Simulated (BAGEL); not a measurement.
# HF/def2-SVPD (density fitting with qzvpp-jkfit) run of SiHCl3 (SMILES [H][Si](Cl)(Cl)Cl)

Aim: the vertical electron affinity of SiHCl3 at HF/def2-SVPD (density fitting with qzvpp-jkfit), from 2 runs. 

The results are computed with BAGEL 1.2.2.

5 further runs of the same task are left out: 4 that didn't finish, 1 set aside as unsound or not needed.

**What is known from experiment.**

Q: What are the ionisation energies?
A: Photoelectron spectroscopy gives compiled vertical values of 11.94 eV for the a₂ chlorine lone pair and 14.75 eV for the e Si–Cl σ orbital [1].

Q: What is known of the structure and charge distribution?
A: Reference works give an Si–Cl bond length of 2.02 Å, an old value [5], and a total dipole moment of 0.86 D [2].

Q: Where do the Si–H vibrations lie?
A: Older compiled values put the stretch at 2256 cm⁻¹ and the doubly degenerate bend at 802 cm⁻¹ [6]. Later gas-phase values for the bend are about 10 cm⁻¹ higher. The stretch is tabulated as ω_e but is an observed fundamental; anharmonicity places the harmonic wavenumber roughly 70–80 cm⁻¹ above it.

Q: How strong is the Si–H bond?
A: An older compiled dissociation energy is 91.3 kcal/mol at 298 K [4]; later determinations are higher. Zero-point energy, partly offset by the thermal terms, makes the purely electronic dissociation energy larger than the 298 K value by roughly 4 kcal/mol.

Q: How readily do radicals abstract the hydrogen?
A: Arrhenius fits to gas kinetics give compiled activation energies of 4.3 kcal/mol for CH₃, forming CH₄ and SiCl₃, and 6.0 kcal/mol for CF₃, forming CHF₃ and SiCl₃ [3]. These are temperature coefficients of the rate, not classical barrier heights.

Sources

[1] a printed reference work, on photoelectron ionization energies of small inorganic molecules
[2] a printed reference work, on dielectric and dipole properties of inorganic substances
[3] a printed reference work, on gas-phase hydrogen abstraction by radicals from silanes
[4] a printed reference work, on bond dissociation energies of polyatomic molecules
[5] a printed reference work, on covalent bond distances in inorganic molecules
[6] a printed reference work, on molecular constants of gaseous chlorine compounds

The runs below aren't set against these values.

### Step 1. Starting point

SiHCl3 has 5 atoms, charge 0, and is taken as a singlet. SMILES: `[H][Si](Cl)(Cl)Cl`. Geometry: relaxed at GFN2-xTB.

Bond lengths: Si1–Cl3 2.010 Å, Si1–Cl4 2.010 Å, Si1–Cl5 2.010 Å, Si1–H2 1.451 Å. Angles: Cl3–Si1–Cl4 109.7°, Cl3–Si1–Cl5 109.5°, Cl4–Si1–Cl5 109.7°, H2–Si1–Cl3 109.3°, H2–Si1–Cl4 109.4°, H2–Si1–Cl5 109.3°.

### Step 2. The energy at HF/def2-SVPD (density fitting with qzvpp-jkfit)

input.json

```json
{ "bagel" : [

{
  "title" : "molecule",
  "basis" : "def2-svpd.json",
  "df_basis" : "qzvpp-jkfit",
  "angstrom" : "true",
  "geometry" : [
    { "atom" : "Si", "xyz" : [      -0.000330,      -0.000420,       0.108600 ] },
    { "atom" : "H", "xyz" : [       0.008670,      -0.016190,       1.559030 ] },
    { "atom" : "Cl", "xyz" : [       1.892710,       0.009030,      -0.565730 ] },
    { "atom" : "Cl", "xyz" : [      -0.955250,       1.647390,      -0.534550 ] },
    { "atom" : "Cl", "xyz" : [      -0.945810,      -1.639810,      -0.567350 ] }
  ]
},

{
  "title" : "hf"
},

{
  "title" : "print",
  "file" : "orbitals.molden",
  "orbitals" : "true"
}

]}
```

The basis set def2-SVPD is read from a file made from the Basis Set Exchange's data (not shown).

Launch:

```console
BAGEL_NUM_THREADS=1 BAGEL input.json > input.out
```

The program printed:

```text
* using 1 threads per process

  ===============================================================
  ===============================================================

  *** Geometry ***

  { "atom" : "Si", "xyz" : [     -0.000624,     -0.000794,      0.205224 ] },
  { "atom" : "H", "xyz" : [      0.016384,     -0.030595,      2.946140 ] },
  { "atom" : "Cl", "xyz" : [      3.576704,      0.017064,     -1.069075 ] },
  { "atom" : "Cl", "xyz" : [     -1.805161,      3.113116,     -1.010153 ] },
  { "atom" : "Cl", "xyz" : [     -1.787322,     -3.098792,     -1.072136 ] },

  Number of auxiliary basis functions:      530

  Since a DF basis is specified, we compute 2- and 3-index integrals:
    o Being stored without compression. Storage requirement is 0.054 GB

  Number of basis functions:      113
  Number of electrons      :       66

    * METHOD: MOLECULE                             0.27

  *** RHF ***

  === Nuclear Repulsion ===
   342.2571438522

      * DIIS with orbital gradients will be used.

  === RHF iteration (def2-svpd.json) ===
      0      -1667.55689158          0.00953981           0.17
      1      -1667.64043525          0.00511970           0.17
      2      -1667.66067595          0.00087022           0.17
      3      -1667.66161118          0.00017755           0.17
      4      -1667.66165787          0.00004802           0.17
      5      -1667.66166229          0.00001252           0.17
      6      -1667.66166255          0.00000315           0.17
      7      -1667.66166257          0.00000082           0.17
      8      -1667.66166257          0.00000027           0.17
      9      -1667.66166257          0.00000010           0.17
     10      -1667.66166257          0.00000002           0.17
     11      -1667.66166257          0.00000001           0.17
    * SCF iteration converged.

    * Permanent dipole moment:
           (    0.000180,     0.002517,    -0.366857) a.u.

    * METHOD: HF                                   2.31

    * METHOD: PRINT                                0.02

  ===============================================================
```

Run time: 2.8 s. Hardware: 1 thread of Arm Neoverse V2, shared host; peak memory 0.18 GiB.

### Step 3. The doublet anion, same level

input.json

```json
{ "bagel": [

{
  "title": "molecule",
  "basis": "def2-svpd.json",
  "df_basis": "qzvpp-jkfit",
  "angstrom": true,
  "geometry": [
    { "atom": "Si", "xyz": [   -0.000330,   -0.000420,    0.108600 ] },
    { "atom": "H", "xyz": [    0.008670,   -0.016190,    1.559030 ] },
    { "atom": "Cl", "xyz": [    1.892710,    0.009030,   -0.565730 ] },
    { "atom": "Cl", "xyz": [   -0.955250,    1.647390,   -0.534550 ] },
    { "atom": "Cl", "xyz": [   -0.945810,   -1.639810,   -0.567350 ] }
  ]
},
{
  "title": "uhf",
  "charge": -1,
  "nopen": 1
},
{
  "title": "print",
  "file": "orbitals.molden",
  "orbitals": true
}

]}
```

The basis set def2-SVPD is read from a file made from the Basis Set Exchange's data (not shown).

Launch:

```console
BAGEL_NUM_THREADS=1 BAGEL input.json > input.out
```

The program printed:

```text
* using 1 threads per process

  ===============================================================
  ===============================================================

  *** Geometry ***

  { "atom" : "Si", "xyz" : [     -0.000624,     -0.000794,      0.205224 ] },
  { "atom" : "H", "xyz" : [      0.016384,     -0.030595,      2.946140 ] },
  { "atom" : "Cl", "xyz" : [      3.576704,      0.017064,     -1.069075 ] },
  { "atom" : "Cl", "xyz" : [     -1.805161,      3.113116,     -1.010153 ] },
  { "atom" : "Cl", "xyz" : [     -1.787322,     -3.098792,     -1.072136 ] },

  Number of auxiliary basis functions:      530

  Since a DF basis is specified, we compute 2- and 3-index integrals:
    o Being stored without compression. Storage requirement is 0.054 GB

  Number of basis functions:      113
  Number of electrons      :       66

    * METHOD: MOLECULE                             0.27

  *** Open-shell HF ***

  === Nuclear Repulsion ===
   342.2571438522

      * DIIS with orbital gradients will be used.

  === UHF iteration (def2-svpd.json) ===
      0      -1667.45175391          0.01543134           0.34
      1      -1667.54530781          0.00680981           0.35
      2      -1667.56010460          0.00301085           0.33
      3      -1667.56408441          0.00071225           0.35
      4      -1667.56749917          0.00089781           0.35
      5      -1667.56856610          0.00080879           0.35
      6      -1667.57365398          0.00074626           0.35
      7      -1667.57784885          0.00054160           0.35
      8      -1667.57632397          0.00115357           0.34
      9      -1667.58383081          0.00030805           0.34
     10      -1667.58470541          0.00028959           0.35
     11      -1667.58453449          0.00096293           0.35
     12      -1667.58478210          0.00019752           0.35
     13      -1667.58491809          0.00013607           0.34
     14      -1667.58494461          0.00005914           0.35
     15      -1667.58497121          0.00002432           0.34
     16      -1667.58497755          0.00000451           0.35
     17      -1667.58497801          0.00000230           0.35
     18      -1667.58497805          0.00000110           0.35
     19      -1667.58497807          0.00000036           0.35
     20      -1667.58497807          0.00000028           0.35
     21      -1667.58497807          0.00000023           0.34
     22      -1667.58497807          0.00000017           0.34
     23      -1667.58497807          0.00000011           0.32
     24      -1667.58497807          0.00000007           0.31
     25      -1667.58497807          0.00000003           0.31
     26      -1667.58497807          0.00000002           0.36
     27      -1667.58497807          0.00000001           0.36
     28      -1667.58497807          0.00000001           0.35
    * SCF iteration converged.

    * S^2 (UHF) is 0.7509

    * Permanent dipole moment:
           (   -0.027612,     0.024366,    -0.709866) a.u.

    * METHOD: UHF                                 10.22

    * METHOD: PRINT                                0.02

  ===============================================================
```

Run time: 11 s. Hardware: 1 thread of Arm Neoverse V2, shared host; peak memory 0.18 GiB.

### Step 4. Summary of results

Level: HF/def2-SVPD (density fitting with qzvpp-jkfit).

```
                                         quantity           value
                     singlet SiHCl3: total energy  -1667.66166 Eh
                    singlet SiHCl3: dipole moment          0.93 D
                      singlet SiHCl3: HOMO energy       -12.77 eV
                      singlet SiHCl3: LUMO energy         2.11 eV
                    singlet SiHCl3: HOMO–LUMO gap        14.88 eV
                      doublet anion: total energy  -1667.58498 Eh
                              doublet anion: ⟨S²⟩           0.751
vertical electron affinity (to the doublet anion)       -2.087 eV
```

In words: The anion lies 2.09 eV (48 kcal/mol) above the neutral: the electron isn't bound at this level, and such a value depends on the basis. Hartree–Fock misses the correlation that binds many anions.
